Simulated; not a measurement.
# ZnS (P6_3mc): projected density of states, by script

Aim: a projected density of states, for ZnS (P6_3mc), run from a script.

Computed with an electronic-structure code, driven from Python. Level of theory: DFT PBE, plane waves, PAW.

**The experiment to reproduce.**

From a printed reference work, monograph, for a bulk crystal of ZnS at 4 K: band gap 3.911 eV (direct).

How close the calculation comes is told below.

## Step 1: Starting point

The structure is hexagonal, space group P6_3mc (No. 186). The conventional cell has a = 3.811 Å, b = 3.811 Å, c = 6.234 Å, α = 90.00°, β = 90.00°, γ = 120.00°. Around Zn (site symmetry 3m) lie 4 S at 2.31 to 2.40 Å. S (site symmetry 3m) is surrounded by 4 Zn at 2.31 to 2.40 Å.

Input file zns.cif:

```cif
data_ZnS
_cell_length_a 3.811000
_cell_length_b 3.811000
_cell_length_c 6.234000
_cell_angle_alpha 90.00000
_cell_angle_beta 90.00000
_cell_angle_gamma 120.00000
_symmetry_space_group_name_H-M 'P 1'
_symmetry_Int_Tables_number 1
loop_
_symmetry_equiv_pos_as_xyz
'x, y, z'
loop_
_atom_site_label
_atom_site_type_symbol
_atom_site_fract_x
_atom_site_fract_y
_atom_site_fract_z
Zn1 Zn    0.333333    0.666667    0.000000
Zn2 Zn    0.666667    0.333333    0.500000
S3 S    0.333333    0.666667    0.385000
S4 S    0.666667    0.333333    0.885000
```

## Step 2: The script

Input file zns.py:

```python
"""Projected density of states of ZnS."""

import dft
from ase.io import read
import matplotlib.pyplot as plt
import numpy as np

atoms = read("zns.cif")
cell = dft.Crystal.from_ase(atoms)

calculation = (
    cell.calculation()
    .kpoints(6, 6, 4)  # the mesh must be finer for metals
    .occupations("fixed")
    .scf(extra_bands=14)
    .density_of_states(projected=True, energy_step=0.05)  # states per eV and cell
)
planned = calculation.session().plan(threads=1)
facts = planned.describe()
print("plan:", facts["n_bands"], "bands,", len(facts["kpoints_frac"]), "k-points, plane waves", facts["n_pw_range"], "grid", facts["fft_dense"])
out = planned.execute()
summary = out.report

dos = out.density_of_states()
energy = np.asarray(dos.energies_ev) - dos.fermi_ev
curves = {}
for site in out.projected_density_of_states().sites:
    for shell in site.shells:
        weight = sum(np.sum(curve.g_bin_mean_per_ev, axis=0) for curve in shell.curves)
        name = f"{site.species} {shell.label}"
        curves[name] = curves.get(name, 0) + weight

window = (energy > -8) & (energy < 6)
fig, ax = plt.subplots(figsize=(5.5, 3.5))
for name, g in curves.items():
    if g[window].max() > 0.05:
        ax.plot(energy[window], g[window], label=name, lw=1)
        print(f"{name:8s} peak {g[window].max():7.3f} states/eV at {energy[window][g[window].argmax()]:6.2f} eV")
ax.set(xlabel="E - E_F (eV)", ylabel="states/eV")
ax.legend(fontsize=7)
fig.tight_layout()
fig.savefig("pdos.png", dpi=100)
```

## Step 3: Launch

Command:

```console
$ python zns.py
```

Standard output:

```text
DeckWarning: the atoms were moved onto the symmetric positions of the space group found under crystal.symmetry.tolerance 1.0e-5 (fractional; no operation is sought that the atoms, as they stand in a round, miss by more than twice it, and no atom is moved by [...]
DeckWarning: basis.ecutwfc = 420 eV, auto-derived from the records' recommended cutoffs: set by Zn (normal level)
plan: 32 bands, 21 k-points, plane waves [1520, 1558] grid [27, 27, 45]
Zn 4S    peak   1.740 states/eV at   4.30 eV
Zn 3D    peak  55.934 states/eV at  -5.85 eV
S 3S     peak   0.350 states/eV at  -5.55 eV
S 3P     peak   5.424 states/eV at  -1.35 eV
```

(Warnings from the package without file and line, shortened.)

It took 6.9 s on 1 thread of Arm Neoverse V1, shared host; peak memory 0.45 GiB.

## Step 4: What the engine kept of the run

The report of the run holds:

| item | value |
| --- | --- |
| SCF cycles in all | 7 |
| k-points solved | 21 |
| plane waves | 1521 |
| bands | 32 |
| valence electrons | 36 |
| free energy (eV) | -8445.41743 |
| Fermi level (eV) | 5.867 |
| lowest empty less highest filled level on the mesh, by band count (eV) | 2.247 |

## Step 5: The density of states that the run wrote

From dos.tsv among the run's results, states per cell in windows of 2 eV from the Fermi level (on a coarse mesh the curve is spiky, and it ends where the bands solved end):

| from | to | states |
| --- | --- | --- |
| -10 | -8 | 0.00 |
| -8 | -6 | 10.69 |
| -6 | -4 | 11.80 |
| -4 | -2 | 3.97 |
| -2 | 0 | 5.54 |
| 0 | 2 | 0.00 |
| 2 | 4 | 0.84 |
| 4 | 6 | 5.55 |
| 6 | 8 | 4.90 |

## Step 6: Summary of results

```
       quantity                               value
    free energy  -8445.4174 eV (-2111.3544 eV/atom)
gap on the mesh                             2.25 eV
```

**Reading.** On the mesh the gap is 2.25 eV; the true edges may lie between its points. Measured gap of ZnS: 3.911 eV (direct; 4 K; a printed reference work, monograph). This calculation gives 2.25 eV (-42.5 %). Semilocal functionals underestimate gaps, which is the main cause of such a shortfall; excitons and temperature, left out, lower measured gaps and so can't explain it. What to keep in mind:
- Peaks are the largest values inside the energy window taken; deeper bands lie outside it.
- The crystal has a gap of about 2.25 eV on the mesh; bins of finite width blur the band edges.
- No functional is typed, so the default, PBE, holds.
- Curves are summed over the cell's atoms. Only shells that the potentials hold have channels, so projections don't add up to the total, least of all where a shell is missing (p of most metals); heights and places of peaks move with the mesh.
- The density of states is complete only as far up as bands were computed.
